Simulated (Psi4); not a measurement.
# KF (SMILES [F][K]): CCSD(T)/def2-TZVPP

What is the energy change on altering one bond length of KF at CCSD(T)/def2-TZVPP? 

The calculation is run with Psi4 1.11.

**Experimental background.**

Gaseous potassium fluoride: measured values for comparison with calculation

These values describe the free diatomic molecule KF, not the rock-salt solid, and all come from reference works.

The equilibrium bond length is 217.2 pm [3]. As an Re value, it can be set directly against the minimum of a computed potential curve.

The electric dipole moment is given as 28.68 × 10⁻³⁰ C m [3] and as 8.60 D [4]. The two are the same to the precision quoted, and they test how well a calculation describes charge transfer and polarisation of the ions.

The stretching frequency is 426.0 cm⁻¹ [3]. The source calls it a fundamental, but it is probably the harmonic constant ωe, which is the value to set against a harmonic calculation. The fundamental of this molecule lies lower than ωe by roughly 5 cm⁻¹.

For dissociation into neutral gaseous atoms, the bond energy at 298 K is 118.1 kcal/mol [1], a figure also given simply as the K–F bond energy [2]. A De of 490 kJ/mol, again to neutral atoms, lies about 4 kJ/mol lower after conversion [3]. A computed energy for separation into K⁺ and F⁻ is a different quantity.

The enthalpy of formation of the gas from the elements at 298.15 K is −77.2 kcal/mol [5]. This is an old compiled value, better suited to a consistency check than to a fine test of a thermochemical method.

Sources

[1] a printed reference work, on bond dissociation energies of gaseous molecules
[2] a printed reference work, on lone pairs, electronegativity and diatomic bond energies
[3] a printed reference work, on ionic bonding in gas-phase alkali halide molecules
[4] a printed reference work, on bond lengths and dipole moments of small molecules
[5] a printed reference work, on thermodynamic tables of gaseous halides and elements

The runs below aren't set against these values.

**1. The molecule**

The species is KF (2 atoms), meant as a singlet with charge 0. SMILES: `[F][K]`. The coordinates come from a PBE0-D4/def2-TZVP relaxation.

Bond lengths: F1–K2 2.188 Å.

**2. A single-point energy at CCSD(T)/def2-TZVPP**

fk.xyz reads:

```xyz
2
FK
F      0.946100    -0.362400     0.470400
K     -0.916600     0.302200    -0.466300
```

job.py reads:

```python
import psi4

psi4.set_memory(1600000000)
psi4.set_num_threads(1)
psi4.set_output_file('run.log', False)

with open('fk.xyz') as f:
    atoms = ''.join(f.readlines()[2:])
mol = psi4.geometry('0 1\n' + atoms + 'symmetry c1\nno_reorient\nno_com')

options = {'basis': 'def2-TZVPP', 'reference': 'rhf', 'puream': True, 'e_convergence': 1e-09, 'd_convergence': 1e-08, 'scf_type': 'pk', 'num_frozen_docc': 6}
psi4.set_options(options)

E, wfn = psi4.energy('ccsd(t)', return_wfn=True)
print('E =', round(E, 9))
```

Run with:

```bash
python job.py
```

run.log:

```text
h
    h
    h

    -----------------------------------------------------------------------

    Memory:     1.5 GiB
    Threads:    1
                ecpint, einsums, f̶o̶r̶t̶e̶, gauxc, gcp, g̶d̶m̶a̶, geometric, g̶p̶u̶_̶d̶f̶c̶c̶,
                i̶n̶t̶e̶g̶r̶a̶t̶o̶r̶x̶x̶, i̶p̶i̶, libefp, m̶d̶i̶, m̶p̶2̶d̶, m̶r̶c̶c̶, ooo,
                o̶p̶e̶n̶f̶e̶r̶m̶i̶o̶n̶p̶s̶i̶4̶, pcmsolver, p̶s̶i̶4̶f̶o̶c̶k̶c̶i̶, p̶s̶i̶x̶a̶s̶,
                p̶y̶e̶i̶n̶s̶u̶m̶s̶, r̶e̶s̶p̶, s̶i̶m̶i̶n̶t̶, s̶n̶s̶m̶p̶2̶,
                v̶2̶r̶d̶m̶_̶c̶a̶s̶s̶c̶f̶

   => Loading Basis Set <=

    Name: DEF2-TZVPP
    Role: ORBITAL
    Keyword: BASIS

         ---------------------------------------------------------
                                   SCF
                              RHF Reference
                        1 Threads,   1525 MiB Core
         ---------------------------------------------------------

  ==> Geometry <==

    Molecular point group: c1
    Full point group: C1

    Geometry (in Angstrom), charge = 0, multiplicity = 1:

       Center              X                  Y                   Z               Mass
    ------------   -----------------  -----------------  -----------------  -----------------
         F            0.946100000000    -0.362400000000     0.470400000000    18.998403162730
         K           -0.916600000000     0.302200000000    -0.466300000000    38.963706486400

  Running in c1 symmetry.

  Rotational constants: A =    526.47943  B =      0.24632  C =      0.24620 [cm^-1]
  Rotational constants: A = 15783456.21729  B =   7384.41425  C =   7380.96101 [MHz]
  Nuclear repulsion =   41.351007926764666

  Charge       = 0
  Multiplicity = 1
  Electrons    = 28
  Nalpha       = 14
  Nbeta        = 14

  ==> Algorithm <==

  SCF Algorithm Type is PK.
  DIIS enabled.
  MOM disabled.
  Fractional occupation disabled.
  Guess Type is SAD.
  Energy threshold   = 1.00e-09
  Density threshold  = 1.00e-08
  Integral threshold = 1.00e-12

  ==> Primary Basis <==

  Basis Set: DEF2-TZVPP
    Blend: DEF2-TZVPP
    Number of shells: 24
    Number of basis functions: 64
    Number of Cartesian functions: 72
    Spherical Harmonics?: true
    Max angular momentum: 3

  ==> Integral Setup <==

  Using in-core PK algorithm.
   Calculation information:
      Number of atoms:                   2
      Number of AO shells:              24
      Number of primitives:             51
      Number of atomic orbitals:        72
      Number of basis functions:        64

      Integral cutoff                 1.00e-12
      Number of threads:                 1

  Performing in-core PK
  Using 4328480 doubles for integral storage.
  We computed 41908 shell quartets total.
  Whereas there are 45150 unique shell quartets.

  ==> DiskJK: Disk-Based J/K Matrices <==

    J tasked:                  Yes
    K tasked:                  Yes
    wK tasked:                  No
    Memory [MiB]:             1144
    Schwarz Cutoff:          1E-12

  Minimum eigenvalue in the overlap matrix is 1.7308983138E-02.
  Reciprocal condition number of the overlap matrix is 4.9546324630E-03.
    Using symmetric orthogonalization.

  ==> Pre-Iterations <==

  SCF Guess: Superposition of Atomic Densities via on-the-fly atomic UHF (no occupation information).

   -------------------------
    Irrep   Nso     Nmo
   -------------------------
     A         64      64
   -------------------------
    Total      64      64
   -------------------------

  ==> Iterations <==

                        Total Energy        Delta E     RMS |[F,P]|

   @RHF iter SAD:  -697.89375684609740   -6.97894e+02   0.00000e+00
   @RHF iter   1:  -698.56575715018982   -6.72000e-01   8.45899e-03 ADIIS/DIIS
   @RHF iter   2:  -698.61643324678755   -5.06761e-02   7.18574e-03 ADIIS/DIIS
   @RHF iter   3:  -698.67332526650148   -5.68920e-02   2.18126e-04 ADIIS/DIIS
   @RHF iter   4:  -698.67343313709068   -1.07871e-04   6.39925e-05 DIIS
   @RHF iter   5:  -698.67344196205784   -8.82497e-06   1.26654e-05 DIIS
   @RHF iter   6:  -698.67344262329357   -6.61236e-07   3.47747e-06 DIIS
   @RHF iter   7:  -698.67344268755005   -6.42565e-08   6.96736e-07 DIIS
   @RHF iter   8:  -698.67344269019304   -2.64299e-09   1.14439e-07 DIIS
   @RHF iter   9:  -698.67344269025705   -6.40057e-11   1.63933e-08 DIIS
   @RHF iter  10:  -698.67344269025841   -1.36424e-12   3.60414e-09 DIIS
  Energy and wave function converged.

  ==> Post-Iterations <==

    Orbital Energies [Eh]
    ---------------------

    Doubly Occupied:

       1A   -133.499859     2A    -26.044339     3A    -14.456370
       4A    -11.486241     5A    -11.486241     6A    -11.485826
       7A     -1.717653     8A     -1.311332     9A     -0.928336
      10A     -0.928336    11A     -0.917468    12A     -0.414857
      13A     -0.409481    14A     -0.409481

    Virtual:

      15A      0.000752    16A      0.070981    17A      0.070981
      18A      0.080303    19A      0.109168    20A      0.141672
      21A      0.141672    22A      0.181542    23A      0.181542
      24A      0.232201    25A      0.407202    26A      0.407202
      27A      0.424231    28A      0.424231    29A      0.442730
      30A      0.822529    31A      0.822529    32A      0.891442
      33A      0.927243    34A      0.966690    35A      0.966690
      36A      1.076745    37A      1.402746    38A      1.423133
      39A      1.423133    40A      1.435711    41A      1.435711
      42A      1.501485    43A      2.465652    44A      2.465652
      45A      2.513803    46A      2.513803    47A      2.706685
      48A      3.891222    49A      3.895207    50A      3.895207
      51A      4.389153    52A      7.615613    53A      7.615613
      54A      7.616100    55A      7.616100    56A      7.619604
      57A      7.619604    58A      7.619796    59A      9.091534
      60A      9.091534    61A      9.120302    62A      9.120302
      63A      9.222877    64A     58.571980

    Final Occupation by Irrep:
              A
    DOCC [    14 ]
    NA   [    14 ]
    NB   [    14 ]

  @RHF Final Energy:  -698.67344269025841

   => Energetics <=

    Nuclear Repulsion Energy =             41.3510079267646660
    One-Electron Energy =               -1049.0572601480432695
    Two-Electron Energy =                 309.0328095310202343
    Total Energy =                       -698.6734426902584119

Computation Completed

Properties will be evaluated at   0.000000,   0.000000,   0.000000 [a0]

Properties computed using the SCF density matrix

 Multipole Moments:

 ------------------------------------------------------------------------------------
     Multipole            Electronic (a.u.)      Nuclear  (a.u.)        Total (a.u.)
 ------------------------------------------------------------------------------------

 L = 1.  Multiply by 2.5417464519 to convert [e a0] to [Debye]
 Dipole X            :         13.8002778          -16.8195074           -3.0192296
 Dipole Y            :         -3.6096560            4.6868987            1.0772427
 Dipole Z            :          7.2237755           -8.7420620           -1.5182866
 Magnitude           :                                                    3.5470260

 ------------------------------------------------------------------------------------

	total time  =          0 seconds =       0.00 minutes
 MINTS: Wrapper to libmints.

   Calculation information:
      Number of threads:                 1
      Number of atoms:                   2
      Number of AO shells:              24
      Number of SO shells:              24
      Number of primitives:             51
      Number of atomic orbitals:        72
      Number of basis functions:        64

      Number of irreps:                  1
      Integral cutoff                 1.00e-12
      Number of functions per irrep: [  64 ]

 OEINTS: Overlap, kinetic, potential, dipole, and quadrupole integrals
         stored in file 35.

      Computing two-electron integrals...done
      Computed 1815888 non-zero two-electron integrals.
        Stored in file 33.

	Wfn Parameters:
	--------------------
	Wavefunction         = CCSD_T
	Number of irreps     = 1
	Number of MOs        = 64
	Number of active MOs = 58
	AO-Basis             = NONE
	Semicanonical        = false
	Reference            = RHF
	Print Level          = 1

	IRREP	# MOs	# FZDC	# DOCC	# SOCC	# VIRT	# FZVR
	-----	-----	------	------	------	------	------
	 A	   64	    6	    8	    0	    50	    0
	Transforming integrals...
	IWL integrals will be deleted.
	(OO|OO)...
	Presorting SO-basis two-electron integrals.
	Sorting File: SO Ints (nn|nn) nbuckets = 1
	Constructing frozen core operators
	Starting first half-transformation.
	Sorting half-transformed integrals.
	First half integral transformation complete.
	Starting second half-transformation.
	Two-electron integral transformation complete.
	(OO|OV)...
	Starting second half-transformation.
	Two-electron integral transformation complete.
	(OO|VV)...
	Starting second half-transformation.
	Two-electron integral transformation complete.
	(OV|OO)...
	Starting first half-transformation.
	Sorting half-transformed integrals.
	First half integral transformation complete.
	Starting second half-transformation.
	Two-electron integral transformation complete.
	(OV|OV)...
	Starting second half-transformation.
	Two-electron integral transformation complete.
	(OV|VV)...
	Starting second half-transformation.
	Two-electron integral transformation complete.
	(VV|OO)...
	Starting first half-transformation.
	Sorting half-transformed integrals.
	First half integral transformation complete.
	Starting second half-transformation.
	Two-electron integral transformation complete.
	(VV|OV)...
	Starting second half-transformation.
	Two-electron integral transformation complete.
	(VV|VV)...
	Starting second half-transformation.
	Two-electron integral transformation complete.
	Frozen core energy     =   -672.72787553266039

	Size of irrep 0 of <ab|cd> integrals:      6.250 (MW) /     50.000 (MB)
	Total:                                     6.250 (MW) /     50.000 (MB)

	Size of irrep 0 of <ia|bc> integrals:      1.000 (MW) /      8.000 (MB)
	Total:                                     1.000 (MW) /      8.000 (MB)

	Size of irrep 0 of tijab amplitudes:       0.160 (MW) /      1.280 (MB)
	Total:                                     0.160 (MW) /      1.280 (MB)

	Nuclear Rep. energy          =     41.35100792676467
	SCF energy                   =   -698.67344269025841
	One-electron energy          =   -120.51925990290349
	Two-electron energy          =     53.22268481853828
	Reference energy             =   -698.67344269026091

	total time  =          0 seconds =       0.00 minutes
            **************************
            *                        *
            *        CCENERGY        *
            *                        *
            **************************

    Nuclear Rep. energy (wfn)     =   41.351007926764666
    SCF energy          (wfn)     = -698.673442690258412
    Reference energy    (file100) = -698.673442690260913

    Input parameters:
    -----------------
    Wave function   =     CCSD_T
    Reference wfn   =     RHF
    Brueckner       =     No
    Memory (Mbytes) =     1600.0
    Maxiter         =     50
    R_Convergence   =     1.0e-07
    E_Convergence   =     1.0e-09
    Restart         =     Yes
    DIIS            =     Yes
    AO Basis        =     NONE
    ABCD            =     NEW
    Cache Level     =     2
    Cache Type      =     LOW
    Print Level     =     1
    Num. of threads =     1
    # Amps to Print =     10
    Print MP2 Amps? =     No
    Analyze T2 Amps =     No
    Print Pair Ener =     No
    Local CC        =     No
    SCS-MP2         =     False
    SCSN-MP2        =     False
    SCS-CCSD        =     False

MP2 correlation energy -0.4309670033190136
                Solving CC Amplitude Equations
                ------------------------------
  Iter             Energy              RMS        T1Diag      D1Diag    New D1Diag    D2Diag
  ----     ---------------------    ---------   ----------  ----------  ----------   --------
     0        -0.430967003319014    0.000e+00    0.000000    0.000000    0.000000    0.109536
     1        -0.430879989266430    5.314e-02    0.010568    0.025175    0.025175    0.106975
     2        -0.436966256951674    2.268e-02    0.008923    0.021172    0.021172    0.109967
     3        -0.439102760824368    9.280e-03    0.010619    0.025107    0.025107    0.111478
     4        -0.439159649799273    3.209e-03    0.011376    0.027030    0.027030    0.111962
     5        -0.439052645944697    1.798e-03    0.011636    0.027560    0.027560    0.112072
     6        -0.439044339480366    8.159e-04    0.011822    0.027950    0.027950    0.112122
     7        -0.439052439377690    3.364e-04    0.011889    0.028084    0.028084    0.112119
     8        -0.439049057895587    1.592e-04    0.011905    0.028085    0.028085    0.112105
     9        -0.439043641418592    6.422e-05    0.011903    0.028059    0.028059    0.112096
    10        -0.439047994730310    3.167e-05    0.011901    0.028049    0.028049    0.112098
    11        -0.439047725277136    1.492e-05    0.011904    0.028048    0.028048    0.112099
    12        -0.439047569295013    6.261e-06    0.011902    0.028044    0.028044    0.112099
    13        -0.439047605612298    1.913e-06    0.011902    0.028044    0.028044    0.112099
    14        -0.439047543792630    9.228e-07    0.011902    0.028044    0.028044    0.112099
    15        -0.439047520556153    3.520e-07    0.011902    0.028044    0.028044    0.112099
    16        -0.439047518645689    1.730e-07    0.011902    0.028044    0.028044    0.112099
    17        -0.439047519674806    7.754e-08    0.011902    0.028044    0.028044    0.112099
    18        -0.439047520775670    2.521e-08    0.011902    0.028044    0.028044    0.112099
    19        -0.439047520949690    6.976e-09    0.011902    0.028044    0.028044    0.112099
    20        -0.439047521045552    2.852e-09    0.011902    0.028044    0.028044    0.112099

    Iterations converged.

    Largest TIA Amplitudes:
              7   8        -0.0240358677
              6   7        -0.0240358659
              5   4         0.0127641317
              5   3        -0.0122866015
              5   0         0.0117175536
              7   2        -0.0093895802
              6   1        -0.0093895777
              5  17         0.0077506790
              7  35         0.0068121841
              6  34         0.0068121831

    Largest TIjAb Amplitudes:
      7   7  20  20        -0.0361677689
      6   6  19  19        -0.0361677655
      5   5  17  17        -0.0306137296
      6   7  19  20        -0.0248574696
      7   6  20  19        -0.0248574696
      4   4  14  14        -0.0244021947
      3   3  16  16        -0.0221537945
      2   2  15  15        -0.0221537943
      5   7  17  20         0.0218880020
      7   5  20  17         0.0218880020

    SCF energy       (wfn)                    = -698.673442690258412
    Reference energy (file100)                = -698.673442690260913

    Opposite-spin MP2 correlation energy      =   -0.313936778216958
    Same-spin MP2 correlation energy          =   -0.117030225102055
    Singles MP2 correlation energy            =   -0.000000000000000
    MP2 correlation energy                    =   -0.430967003319014
      * MP2 total energy                      = -699.104409693579896

    Opposite-spin CCSD correlation energy     =   -0.332535047709650
    Same-spin CCSD correlation energy         =   -0.106512473335902
    Singles CCSD correlation energy           =    0.000000000000000
    CCSD correlation energy                   =   -0.439047521045552
      * CCSD total energy                     = -699.112490211306408

            **************************
            *                        *
            *        CCTRIPLES       *
            *                        *
            **************************

    Wave function   =    CCSD_T
    Reference wfn   =      RHF

    Nuclear Rep. energy (wfn)                =   41.351007926764666
    SCF energy          (wfn)                = -698.673442690258412
    Reference energy    (file100)            = -698.673442690260913
    CCSD energy         (file100)            =   -0.439047521045552
    Total CCSD energy   (file100)            = -699.112490211306408

    Number of ijk index combinations:              120
    Approx. words needed per explicit thread:          500000
    Number of threads for explicit ijk threading:    1

    MKL num_threads set to 1 for explicit threading.

    (T) energy                                =   -0.009288005599476
      * CCSD(T) total energy                  = -699.121778216905909
```

Standard output:

```text
E = -699.121778217
```

Run time: 7.2 s. Hardware: 1 thread of Intel Xeon 6975P-C (Granite Rapids), shared host; peak memory 0.31 GiB.

(Continued in part 2 of 2.)
